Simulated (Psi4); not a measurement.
**Na2 (SMILES [Na][Na]): DLPNO-MP2/cc-pV(T+d)Z (DKH2, density fitting, density fitting for correlation, pno convergence loose)**

Wanted: a single-point energy of Na2. 

Program for the calculation: Psi4 1.11.

8 further runs of the same task are left out: 5 that didn't finish, 3 set aside as unsound or not needed.

## Step 1: The system as given

Na2: 2 atoms, total charge 0, spin state singlet. SMILES: `[Na][Na]`. The shape comes from GFN2-xTB, which is rough for such elements, and wasn't checked as a minimum.

Bond lengths: Na1–Na2 2.737 Å.

## Step 2: The energy at DLPNO-MP2/cc-pV(T+d)Z (DKH2, density fitting, density fitting for correlation, pno convergence loose)

Contents of job.py:

```python
import psi4

psi4.set_memory(1600000000)
psi4.set_num_threads(1)
psi4.set_output_file('output.dat', False)

m = psi4.geometry("""
0 1
Na
Na 1 2.73682
symmetry c1
""")

psi4.set_options({
    'basis': 'cc-pV(T+d)Z',
    'reference': 'rhf',
    'freeze_core': True,
    'pno_convergence': 'loose',
    'scf_type': 'df',
    'e_convergence': 1e-07,
    'relativistic': 'dkh',
    'dkh_order': 2,
})

e = psi4.energy("dlpno-mp2")
print('E =', round(e, 9))
```

Started as:

```bash
$ python job.py
```

**Question.** What will come out? Wanted: total energy; HOMO energy; LUMO energy; HOMO–LUMO gap; correlation energy.

Computed results:

At DLPNO-MP2/cc-pV(T+d)Z (DKH2, density fitting, density fitting for correlation, pno convergence loose), 10 core orbitals frozen:

| quantity | value |
| --- | --- |
| total energy | -324.10297 Eh |
| HOMO energy (Hartree–Fock orbitals) | -4.68 eV |
| LUMO energy (Hartree–Fock orbitals) | 0.14 eV |
| HOMO–LUMO gap (Hartree–Fock orbitals) | 4.82 eV |
| correlation energy (10 core orbitals frozen) | -19.4 mEh |

**Sources of the measured values.**

The values below are for gas-phase disodium and come from reference works.

The adiabatic ionisation energy from ZEKE spectroscopy is 39477.9 ± 1 cm⁻¹ [1]. First ionisation energies of 4.894 ± 0.003 eV [3] and 472 kJ/mol [2] agree with it within their precision. The ZEKE value connects the lowest vibrational levels of molecule and ion. Because the ion has the softer bond, it lies roughly 20 cm⁻¹ below the difference between the two potential minima. A vertical ionisation energy, computed at the neutral geometry, is a different quantity and comes out higher, since the bond lengthens markedly on ionisation.

The equilibrium bond length is 3.0789 Å from UV spectroscopy [6], and another compilation gives 3.08 Å [4]. An old compilation from 1935 has 3.07 Å, from band spectra [5]. These distances refer to the minimum of the potential curve and can be compared directly with an optimised geometry.

The harmonic stretching constant is given as 159.1 cm⁻¹ [4] and, in a 1950 compilation, as 159.23 cm⁻¹ [8]. Both compare with a computed harmonic frequency, not with the observed fundamental.

The spectroscopic dissociation energy from the ground vibrational level, D₀, is 5943 cm⁻¹ [7]. A calculated well depth should exceed it by the zero-point energy, about 80 cm⁻¹. A value of 0.731 eV [4] is lower than this D₀ by about 0.006 eV. The compiled 75 kJ/mol [2] is doubtful as a benchmark, being higher than even the well depth implied by the spectroscopic value.

The average ground-state polarizability is listed as 30 × 10⁻²⁴ cm³ [9]. This is an old value and too low; the usual one is near 40 × 10⁻²⁴ cm³.

Sources

[1] a printed reference work, on ZEKE spectroscopy and molecular ionization potentials
[2] a printed reference work, on bond dissociation and ionization energies of small molecules
[3] a printed reference work, on ionisation energies of gas-phase atoms and small molecules
[4] a printed reference work, on atomic polarizabilities and spectroscopic constants of diatomic molecules
[5] a printed reference work, on interatomic potentials and constants of diatomic molecules
[6] a printed reference work, on gas-phase molecular structures of inorganic molecules
[7] a printed reference work, on spectroscopic constants of ground-state diatomic molecules
[8] a printed reference work, on vibrational spectra and constants of diatomic molecules
[9] a printed reference work, on average electric dipole polarizabilities of molecules

Timing: the Psi4 run behind this (2 atoms in its input) needed 2.3 s of wall time on one thread of Intel Xeon 6975P-C (Granite Rapids). The host was shared with other jobs.
